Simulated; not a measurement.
# Dimethyl sulfoxide (C2H6OS): small, medium and large basis sets

Aim: see how fast density functionals and correlated methods converge with the basis set for dimethyl sulfoxide (C2H6OS).

Method: one geometry, several basis sets; program: unnamed code, Gaussian basis.

Plan: PBE0-D4/def2-SVP; ωB97M-V/def2-SVP; PBE0-D4/def2-QZVPP; ωB97M-V/def2-QZVPP; CCSD(T)/cc-pV(D+d)Z; CCSD(T)/cc-pV(T+d)Z; CCSD(T)/cc-pV(Q+d)Z; the functionals' def2-TZVPP values are taken from earlier runs.

### Step 1. The relaxed structure

The geometry comes from an earlier relaxation with PBE0-D4 in a triple-zeta def2 set; it is a stationary point, not always the lowest conformer.

SMILES `CS(C)=O`, 10 atoms, charge 0, spin multiplicity 1.

Atoms are counted from 1 here; the program's logs count them from 0.

Bond lengths: C1–S2 1.799 Å, C1–H5 1.090 Å, C1–H6 1.091 Å, C1–H7 1.091 Å, S2–C3 1.799 Å, S2–O4 1.481 Å, C3–H8 1.091 Å, C3–H9 1.091 Å, C3–H10 1.090 Å. Angles: S2–C1–H5 106.7°, S2–C1–H6 109.1°, S2–C1–H7 110.0°, H5–C1–H6 109.9°, H5–C1–H7 109.8°, H6–C1–H7 111.2°, C1–S2–C3 96.4°, C1–S2–O4 106.7°, C3–S2–O4 106.7°, S2–C3–H8 109.1°, S2–C3–H9 110.0°, S2–C3–H10 106.7°, H8–C3–H9 111.2°, H8–C3–H10 109.9°, H9–C3–H10 109.8°.

Coordinates:

```
C    -0.5303    1.0199   -0.7101
S     0.3816   -0.5272   -0.8132
C     0.6928   -0.6934    0.9506
O    -0.5993   -1.5769   -1.1736
H    -0.8645    1.2549   -1.7205
H    -1.3933    0.8830   -0.0561
H     0.1223    1.8137   -0.3425
H    -0.2605   -0.7045    1.4820
H     1.3283    0.1239    1.2959
H     1.2061   -1.6446    1.0904
```

### Step 2. PBE0-D4 in def2-SVP

in.yaml

```yaml
crystal:
  periodic: [false, false, false]
  atoms:
    - {symbol: C, position_ang: [-0.530252, 1.019855, -0.710073]}
    - {symbol: S, position_ang: [0.381597, -0.527242, -0.813234]}
    - {symbol: C, position_ang: [0.692755, -0.693378, 0.950616]}
    - {symbol: O, position_ang: [-0.599300, -1.576923, -1.173639]}
    - {symbol: H, position_ang: [-0.864462, 1.254905, -1.720451]}
    - {symbol: H, position_ang: [-1.393316, 0.883025, -0.056093]}
    - {symbol: H, position_ang: [0.122321, 1.813715, -0.342473]}
    - {symbol: H, position_ang: [-0.260533, -0.704493, 1.482032]}
    - {symbol: H, position_ang: [1.328336, 0.123921, 1.295945]}
    - {symbol: H, position_ang: [1.206053, -1.644583, 1.090369]}
basis:
  gaussian: {orbitals: def2-SVP}
hamiltonian: {xc: pbe0, dispersion: d4}
output: {orbitals: {seedname: orbitals}}
```

On the command line:

```
$ dft run in.yaml --threads 2 --pin off --events-out ev --progress --plain --max-ram 22528MiB --backend cpu
```

Further steps of the session: ωB97M-V in def2-SVP; PBE0-D4 in def2-QZVPP; ωB97M-V in def2-QZVPP; CCSD(T) in cc-pV(D+d)Z; CCSD(T) in cc-pV(T+d)Z; CCSD(T) in cc-pV(Q+d)Z.

**Question.** What will the summary of the whole plan be? Wanted: MP2 correlation recovered, cc-pV(D+d)Z; MP2 correlation recovered, cc-pV(T+d)Z; MP2 correlation recovered, cc-pV(Q+d)Z; CCSD(T) limit from def2 sets; PBE0-D4: double and triple zeta above quadruple; ωB97M-V: double and triple zeta above quadruple.

As calculated:

| quantity | value |
| --- | --- |
| MP2 correlation recovered, cc-pV(D+d)Z | 70.2 % |
| MP2 correlation recovered, cc-pV(T+d)Z | 88.6 % |
| MP2 correlation recovered, cc-pV(Q+d)Z | 95.3 % |
| CCSD(T) limit from def2 sets (earlier runs) less the limit of this series | -50 meV |
| PBE0-D4: double and triple zeta above quadruple | 10.13, 0.62 eV |
| ωB97M-V: double and triple zeta above quadruple | 10.37, 0.61 eV |

PBE0-D4 gains 9.51 eV from double to triple zeta, then 0.62 eV more. In cc-pV(D+d)Z MP2 holds 70 % of its limit, in cc-pV(Q+d)Z 95 %, while Hartree-Fock is within 0.142 eV in the largest set. A limit from the def2 sets, made apart, differs by 50 meV, a least measure of the doubt on such a limit. Total energies overstate the basis error of differences, where much of it tends to cancel. The LUMO of ωB97M-V is positive and keeps falling with the basis (3.24 to 1.72 eV): an unbound level that the basis holds in place.

**Sources of the measured values.**

Gas-phase dimethyl sulfoxide: structure, electrical properties and enthalpy of formation

Microwave spectroscopy of the free molecule, in work of 1969 quoted by a reference work, gives substitution (rs) bond lengths of 1.485 ± 0.007 Å for S=O and 1.799 ± 0.007 Å for S–C [1]. The accompanying angles are 96.6 ± 0.3° for C–S–C and 106.5 ± 0.3° for C–S=O [1]. They describe a pyramidal arrangement about sulfur, with the two methyl groups closer together in angle than either is to oxygen.

For the electrical properties, reference works give a total dipole moment of 3.96 D for the gas [2][3]. Since such works often copy one another, their agreement is not independent confirmation. The mean molecular polarisability is compiled as 7.99 Å³ at 298 K [2]; this is a polarisability volume, to be multiplied by 4πε₀ for SI units. Both quantities suit a general comparison better than a fine test.

Thermochemical data, again compiled, put the standard enthalpy of formation of the gas from the elements at −150.46 kJ/mol [4]. A static total energy cannot be set directly beside it: the molecule's zero-point energy, roughly 2 eV, lowers the atomisation energy, and thermal terms must also be included.

Sources

[1] a printed reference work, on gas-phase molecular structures of small organic molecules
[2] a printed reference work, on solvent effects in anion coordination chemistry
[3] a printed reference work, on electric dipole moments of carbon-containing molecules
[4] a printed reference work, on thermodynamic data of sulfur compounds

Wall-clock times with 10 atoms in the input, where recorded: CCSD(T)/cc-pV(T+d)Z single point, 3.6 s on one NVIDIA H100 GPU, with 2 threads; CCSD(T)/cc-pV(D+d)Z single point, 4.2 s on 2 threads; CCSD(T)/cc-pV(Q+d)Z single point, 18 s on one NVIDIA H100 GPU, with 2 threads. They ran on 2 threads of AMD EPYC 7R13, plus one NVIDIA H100 GPU for 2 of the runs. The times give a sense of scale, and aren't a controlled comparison. The hosts and some GPUs were shared, so the times are rough. The program was a development build.
